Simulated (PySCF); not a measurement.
# SiH3 (SMILES [SiH3]) at 5 levels

Aim: a comparison of 5 runs (U-r2SCAN/6-31G, UB3LYP/6-31G, UPBE0/6-31G, USVWN5/6-31G, NEVPT2(7,7)/6-31G) of SiH3. Input form: a Python script.

The results are computed with PySCF 2.14.0.

1 further run of the same task is left out (set aside as unsound or not needed).

**Experimental background.**

The silyl radical is a pyramid of $C_{3v}$ symmetry with three Si–H bonds and an unpaired electron in a silicon orbital of mixed 3s and 3p character; the values below are compiled ones from reference works. The 3p part of that orbital appears in ESR of the radical isolated in krypton, where the $^{29}\mathrm{Si}$ anisotropic coupling constant $B$ has a magnitude of $24$ G [5]. The isotropic $^{1}\mathrm{H}$ coupling of the matrix-trapped radical is $8.1$ G [6]. In krypton the radical rotates, and the observed $g_\perp = 2.005$ and $g_\parallel = 2.007$ [5] are motional averages, not the principal values of a fixed molecule.

The pyramid inverts through a planar form, and its umbrella mode $\nu_2$ ($A_1$) lies at $727.9\ \mathrm{cm^{-1}}$ in the gas [4]. This is an anharmonic interval in a double-well potential, so a harmonic frequency computed at the pyramidal minimum should lie above it.

For the energy of the bonds, the enthalpy of formation of the gas at $298$ K is given as $205.4 \pm 13$ kJ/mol [1] and as $200.4 \pm 2.5$ kJ/mol [2], which agree within their uncertainties. The $\mathrm{H_2Si{-}H}$ dissociation energy is listed as $268$ kJ/mol [3], which is low against the usual value of about $290$ kJ/mol and is doubtful as a benchmark. Adding an electron to the half-filled orbital releases $1.406$ eV, the electron affinity [3].

Sources

[1] a printed reference work, on heats of formation of free radicals
[2] a printed reference work, on enthalpies of formation of free radicals
[3] a printed reference work, on structure and properties of AH3 type molecules
[4] a printed reference work, on vibrational frequencies of pyramidal XH3 molecules
[5] a printed reference work, on ESR of matrix-isolated Group IV hydride radicals
[6] a printed reference work, on EPR hyperfine couplings of small inorganic radicals

The runs below aren't set against these values.

**1. Starting point**

SiH3: 4 atoms, total charge 0, spin state doublet. As SMILES, `[SiH3]`. The Si1–H4 distance was set to 4.161 Å, away from the relaxed value. At this shape a bond of the SMILES string is far longer than usual.

Bond lengths: Si1–H2 1.486 Å, Si1–H3 1.486 Å. Angles: H2–Si1–H3 111.2°.

**2. The energy at U-r2SCAN/6-31G (run 1)**

input.xyz reads:

```xyz
4
H3Si
Si     1.954573    -1.449159     1.376686
H      2.219943    -0.756959     2.664616
H      1.436753    -2.823909     1.600846
H     -0.628890     0.763250    -1.019990
```

calc.py reads:

```python
from pyscf import gto, dft

molecule = gto.M(
    atom='input.xyz',
    basis='6-31g',
    spin=1,
    charge=0,
    max_memory=1860,
    verbose=4,
)

myscf = dft.UKS(molecule, xc='r2scan')
myscf.conv_tol = 1e-10
myscf.grids.level = 5
myscf.kernel()
if not myscf.converged:
    myscf = myscf.newton().run(myscf.mo_coeff, myscf.mo_occ)

e_final = myscf.e_tot
print('E(%s) = %.9f' % ('R2SCAN', e_final))
```

Run with:

```bash
$ OMP_NUM_THREADS=1 python calc.py
```

The program printed:

```text
PySCF version 2.14.0

[... 56 lines left out ...]
WARN: HOMO -0.201268474392795 >= LUMO -0.201268474392794
[... 62 lines left out ...]
converged SCF energy = -291.01856073106  <S^2> = 0.75091281  2S+1 = 2.0009126
E(R2SCAN) = -291.018560731
```

It took 6.6 s on 1 thread of AMD EPYC 7R43 (Zen 3), shared host; peak memory 0.2 GiB.

**3. A single-point energy at UB3LYP/6-31G (run 2)**

input.xyz is that of step 2.

calc.py reads:

```python
from pyscf import gto, dft

mol = gto.M(
    atom='input.xyz',
    max_memory=1860,
    spin=1,
    basis='6-31g',
    verbose=4,
)

mf = dft.UKS(mol, xc='b3lyp')
mf.grids.level = 5
mf.conv_tol = 1e-10
mf.kernel()
if not mf.converged:
    mf = mf.newton().run(mf.mo_coeff, mf.mo_occ)

etot = mf.e_tot
print('E(%s) = %.9f' % ('B3LYP', etot))
```

Run with:

```bash
$ OMP_NUM_THREADS=1 python calc.py
```

The program printed:

```text
PySCF version 2.14.0

[... 106 lines left out ...]
converged SCF energy = -291.080602612183  <S^2> = 0.75347944  2S+1 = 2.0034764
E(B3LYP) = -291.080602612
```

Wall time 4.2 s (1 thread of AMD EPYC 7R43 (Zen 3), shared host); peak memory 0.19 GiB.

Runs 3 to 4 aren't shown in full; the table further down has their settings and results.

**4. The energy at NEVPT2(7,7)/6-31G (run 5)**

calc.py reads:

```python
import numpy
from pyscf import gto, scf, mp, mcscf, mrpt

mol = gto.M(
    atom='Si 1.954573 -1.449159 1.376686; H 2.219943 -0.756959 2.664616; H 1.436753 -2.823909 1.600846; H -0.628890 0.763250 -1.019990',
    verbose=3,
    max_memory=1860,
    basis='6-31g',
    spin=1,
)

mf = scf.ROHF(mol)
mf.conv_tol = 1e-10
mf.kernel()
if not mf.converged:
    mf = mf.newton().run(mf.mo_coeff, mf.mo_occ)

pt = mp.MP2(scf.addons.convert_to_uhf(mf)).run()
noons, natorbs = mcscf.addons.make_natural_orbitals(pt)
print('natural occupations', numpy.round(noons[:40], 4))
cas = mcscf.CASSCF(mf, 7, 7)
cas.fix_spin_(ss=0.75)
cas.natorb = True
cas.kernel(natorbs)
e_pt2 = mrpt.NEVPT(cas).kernel()
energy = cas.e_tot + e_pt2
print('Final energy', energy)
```

Run with:

```bash
$ OMP_NUM_THREADS=1 python calc.py
```

The program printed:

```text
converged SCF energy = -290.458768250956
E(UMP2) = -290.505660285119  E_corr = -0.0468920341628004
E(SCS-UMP2) = -290.511651673978  E_corr = -0.0528834230217595
natural occupations [2.0000e+00 1.9999e+00 1.9998e+00 1.9998e+00 1.9997e+00 1.9873e+00
 1.9831e+00 1.9773e+00 1.0000e+00 1.4600e-02 1.3300e-02 1.1300e-02
 6.0000e-03 3.1000e-03 2.7000e-03 1.1000e-03 6.0000e-04 3.0000e-04
 0.0000e+00]
CASSCF energy = -290.503950105926
CASCI E = -290.503950105926  E(CI) = -9.14273079518193  S^2 = 0.7500000
Sr    (-1)',   E = -0.00563945615525
Si    (+1)',   E = -0.00011636438881
Sijrs (0)  ,   E = -0.00069381775043
Sijr  (+1) ,   E = -0.00145871719524
Srsi  (-1) ,   E = -0.00016487178125
Srs   (-2) ,   E = -0.00682302353192
Sij   (+2) ,   E = -0.00072955496694
Sir   (0)' ,   E = -0.00038806526490
Nevpt2 Energy = -0.016013871034746
Final energy -290.519963976961
```

Run time: 1.5 s. Hardware: 1 thread of AMD EPYC 7R43 (Zen 3), shared host; peak memory 0.12 GiB.

**5. All runs side by side**

```csv
run,level,integration grid,active selection,energy (Eh),dipole moment (D) of the reference,HOMO energy (eV),LUMO energy (eV),wall time
1,U-r2SCAN/6-31G,5,–,-291.018561,1.63,-5.15,-3.92,6.6 s
2,UB3LYP/6-31G,5,–,-291.080603,1.48,-5.79,-3.38,4.2 s
3,UPBE0/6-31G,5,–,-290.925909,1.57,-5.97,-3.19,3.6 s
4,USVWN5/6-31G,5,–,-289.843876,1.43,-5.14,-4.17,2.9 s
5,"NEVPT2(7,7)/6-31G",–,mp2 natural orbitals,-290.519964,1.49,–,–,1.5 s
```

**6. What came out**

| quantity | value |
| --- | --- |
| run 5: total energy | -290.51996 Eh |
| run 5: dipole moment (Hartree–Fock density) | 1.49 D |

**Reading.** Over runs 1, 2, 3, 4 the dipole moment (its size) runs from 1.43 D (USVWN5/6-31G) to 1.63 D (U-r2SCAN/6-31G). Totals of different functionals can't be ranked against each other. Spin contamination of the reference: run 4 ⟨S²⟩ = 1.01. All runs together took 19 s, the longest 6.6 s.
